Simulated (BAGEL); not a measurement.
**B3LYP/def2-SVPD (density fitting with qzvpp-jkfit) run of Cu2 (SMILES [Cu][Cu])**

Aim: the energy change on altering one bond length of Cu2 at B3LYP/def2-SVPD (density fitting with qzvpp-jkfit), from 2 runs. 

Program for the calculation: BAGEL 1.2.2.

5 further runs of the same task are left out: 2 that didn't finish, 3 set aside as unsound or not needed.

**Experimental background.**

The values below describe the free Cu₂ molecule and are all taken from reference works. The spectroscopic constants refer to its ¹Σg⁺ ground state.

Supersonic beam spectroscopy, applied to dimers in a jet, gives a first ionisation potential of 7.894 ± 0.015 eV [2]. A second compilation lists 7.90 eV [1], the same within that uncertainty. The jet work also gives a harmonic stretching frequency of 266.1 cm⁻¹ [2]. Compiled spectroscopic data put ωe at 266.4 cm⁻¹ [6], while another value from gas-phase spectroscopy is 264.55 cm⁻¹ [3]. These three frequencies span just under 2 cm⁻¹.

Optical spectroscopy of the gas-phase dimer gives an equilibrium bond length of 2.220 Å [2]. A compiled distance of 4.19 a.u. [7] agrees with this to within 0.01 Å. Another compilation has 2.21 Å [6], slightly below the usual 2.22 Å and possibly truncated, so 2.220 Å is the better reference.

High-temperature mass spectrometry gives a dissociation energy D₀ of 2.04 eV, corrected to 0 K with partition functions [3]. Compiled bond energies of 46 kcal/mol [4] and 45 ± 2 kcal/mol [5] correspond to about 2.0 eV, and the mass-spectrometric result lies right at the upper limit of the range quoted for the latter. A well depth Dₑ calculated with fixed nuclei should be compared with D₀ only after subtracting the zero-point energy of the stretch, about 0.02 eV.

Thermochemical tables give a standard enthalpy of formation of 484.2 kJ/mol for the gaseous dimer [8]. This is measured from solid copper, so it combines the cost of vaporising two atoms with the energy regained when they bind, and is not itself a bond energy.

Sources

[1] a printed reference work, on ionic radii, ionisation potentials and electron affinities
[2] a printed reference work, on bond lengths and energies of transition metal dimers
[3] a printed reference work, on spectroscopic constants of transition-metal dimer molecules
[4] a printed reference work, on lone pairs, electronegativity and diatomic bond energies
[5] a printed reference work, on relativistic effects in heavy metal hydrides and dimers
[6] a printed reference work, on molecular orbitals and spectroscopic parameters of dimers
[7] a printed reference work, on real-space finite-difference calculations of diatomic molecules
[8] a printed reference work, on standard thermodynamic properties of inorganic substances

This is context; the session makes no direct comparison.

### Step 1. Starting point

Cu2 has 2 atoms, charge 0, and is taken as a singlet. As SMILES, `[Cu][Cu]`. Geometry: the measured bond length.

Bond lengths: Cu1–Cu2 2.220 Å.

### Step 2. A single-point energy at B3LYP/def2-SVPD (density fitting with qzvpp-jkfit)

input.json reads:

```json
{ "bagel" : [

{
  "title" : "molecule",
  "basis" : "def2-svpd.json",
  "df_basis" : "qzvpp-jkfit",
  "angstrom" : true,
  "geometry" : [
    { "atom" : "Cu", "xyz" : [    0.000000,    0.000000,    0.000000 ] },
    { "atom" : "Cu", "xyz" : [    0.000000,    0.000000,    2.219700 ] }
  ]
},
{ "title" : "ks", "xc_func" : "b3lyp" },
{ "title" : "print", "file" : "orbitals.molden", "orbitals" : true }

]}
```

The basis set def2-SVPD is read from a file made from the Basis Set Exchange's data (not shown).

Command:

```bash
$ BAGEL_NUM_THREADS=1 BAGEL input.json > input.out
```

Log:

```text
* using 1 threads per process

  ===============================================================
  ===============================================================

  *** Geometry ***

  { "atom" : "Cu", "xyz" : [      0.000000,      0.000000,      0.000000 ] },
  { "atom" : "Cu", "xyz" : [      0.000000,      0.000000,      4.194625 ] },

  Number of auxiliary basis functions:      528

  Since a DF basis is specified, we compute 2- and 3-index integrals:
    o Being stored without compression. Storage requirement is 0.020 GB

  Number of basis functions:       68
  Number of electrons      :       58

    * METHOD: MOLECULE                             0.24

  *** Kohn-Sham DFT ***

    * Removing 2060 points whose weight is below 1.00e-10
    * Grid points: 27752

  === Nuclear Repulsion ===
   200.4946768363

       - DIIS with orbital gradients will be used.

  === KS iteration (b3lyp / def2-svpd.json) ===
      0      -3254.80494910          0.09428862           0.16
      1      -3195.70835539          0.25104447           0.15
      2      -3270.50385150          0.10110249           0.15
      3      -3280.20138619          0.03750763           0.15
      4      -3280.50369634          0.02063727           0.15
      5      -3280.62979057          0.00715444           0.15
      6      -3280.64254472          0.00423053           0.15
      7      -3280.64850599          0.00112624           0.15
      8      -3280.64899893          0.00006957           0.14
      9      -3280.64900582          0.00001033           0.14
     10      -3280.64900612          0.00000058           0.15
     11      -3280.64900612          0.00000018           0.14
     12      -3280.64900612          0.00000001           0.15
     13      -3280.64900612          0.00000003           0.15
     14      -3280.64900612          0.00000000           0.15
    * SCF iteration converged.

    * Permanent dipole moment:
           (    0.000000,    -0.000000,     0.000000) a.u.

    * METHOD: KS                                   2.27

    * METHOD: PRINT                                0.01

  ===============================================================
```

Wall time 2.7 s (1 thread of Arm Neoverse V2, shared host); peak memory 0.16 GiB.

### Step 3. The distorted shape at the same level

input.json reads:

```json
{ "bagel": [

{
  "title": "molecule",
  "basis": "def2-svpd.json",
  "df_basis": "qzvpp-jkfit",
  "angstrom": true,
  "geometry": [
    { "atom": "Cu", "xyz": [    0.000000,    0.000000,   -1.775800 ] },
    { "atom": "Cu", "xyz": [    0.000000,    0.000000,    2.219700 ] }
  ]
},
{
  "title": "ks",
  "xc_func": "b3lyp"
},
{
  "title": "print",
  "file": "orbitals.molden",
  "orbitals": true
}

]}
```

The basis set def2-SVPD is read from a file made from the Basis Set Exchange's data (not shown).

Command:

```bash
$ BAGEL_NUM_THREADS=1 BAGEL input.json > input.out
```

Log:

```text
* using 1 threads per process

  ===============================================================
  ===============================================================

  *** Geometry ***

  { "atom" : "Cu", "xyz" : [      0.000000,      0.000000,     -3.355776 ] },
  { "atom" : "Cu", "xyz" : [      0.000000,      0.000000,      4.194625 ] },

  Number of auxiliary basis functions:      528

  Since a DF basis is specified, we compute 2- and 3-index integrals:
    o Being stored without compression. Storage requirement is 0.020 GB

  Number of basis functions:       68
  Number of electrons      :       58

    * METHOD: MOLECULE                             0.23

  *** Kohn-Sham DFT ***

    * Removing 1284 points whose weight is below 1.00e-10
    * Grid points: 28528

  === Nuclear Repulsion ===
   111.3848164619

       - DIIS with orbital gradients will be used.

  === KS iteration (b3lyp / def2-svpd.json) ===
      0      -3255.32731332          0.08230806           0.16
      1      -3203.10881082          0.23123299           0.15
      2      -3271.58567236          0.08534445           0.15
      3      -3279.98761463          0.04018092           0.15
      4      -3279.62237238          0.04689944           0.15
      5      -3278.60516148          0.05885732           0.15
      6      -3278.53635084          0.06037991           0.15
      7      -3278.36510168          0.06521661           0.15
      8      -3280.22139203          0.02279382           0.15
      9      -3280.35264254          0.01128830           0.15
     10      -3280.49256685          0.00806677           0.14
     11      -3280.47774454          0.00706617           0.14
     12      -3280.48986257          0.00677585           0.15
     13      -3280.49863616          0.00727878           0.15
     14      -3280.48574447          0.00748883           0.15
     15      -3280.51073749          0.00729748           0.15
     16      -3280.55077434          0.00421037           0.15
     17      -3280.55633879          0.00378913           0.15
     18      -3280.56088337          0.00316801           0.15
     19      -3280.57084607          0.00133790           0.15
     20      -3280.57261515          0.00057848           0.15
     21      -3280.57293252          0.00013560           0.15
     22      -3280.57295702          0.00001515           0.15
     23      -3280.57295722          0.00000303           0.15
     24      -3280.57295723          0.00000186           0.15
     25      -3280.57295724          0.00000109           0.15
     26      -3280.57295724          0.00000036           0.15
     27      -3280.57295724          0.00000036           0.15
     28      -3280.57295724          0.00000015           0.15
     29      -3280.57295724          0.00000002           0.15
     30      -3280.57295724          0.00000001           0.15
    * SCF iteration converged.

    * Permanent dipole moment:
           (    0.000000,    -0.000000,    -0.000002) a.u.

    * METHOD: KS                                   4.68

    * METHOD: PRINT                                0.01

  ===============================================================
```

It took 5.1 s on 1 thread of Arm Neoverse V2, shared host; peak memory 0.16 GiB.

### Step 4. Results

At B3LYP/def2-SVPD (density fitting with qzvpp-jkfit):

| quantity | value |
| --- | --- |
| first shape: total energy | -3280.64901 Eh |
| first shape: dipole moment | 0.00 D |
| first shape: HOMO energy | -5.38 eV |
| first shape: LUMO energy | -2.21 eV |
| first shape: HOMO–LUMO gap | 3.17 eV |
| distorted shape: total energy | -3280.57296 Eh |
| distorted shape: dipole moment | 0.00 D |
| distorted shape: HOMO energy | -4.60 eV |
| distorted shape: LUMO energy | -3.19 eV |
| distorted shape: HOMO–LUMO gap | 1.41 eV |
| energy change with the Cu1–Cu2 bond stretched from 2.220 to 3.995 Å | 2.069 eV |

One bond (distorted shape) is far stretched, which a spin-restricted single reference describes badly; a broken-symmetry solution may lie lower. With the Cu1–Cu2 bond stretched from 2.220 to 3.995 Å the energy rises by 2.07 eV (48 kcal/mol). The first shape isn't relaxed at this level, so the change isn't measured from a minimum. A restricted reference can't describe the breaking bond well at this length.
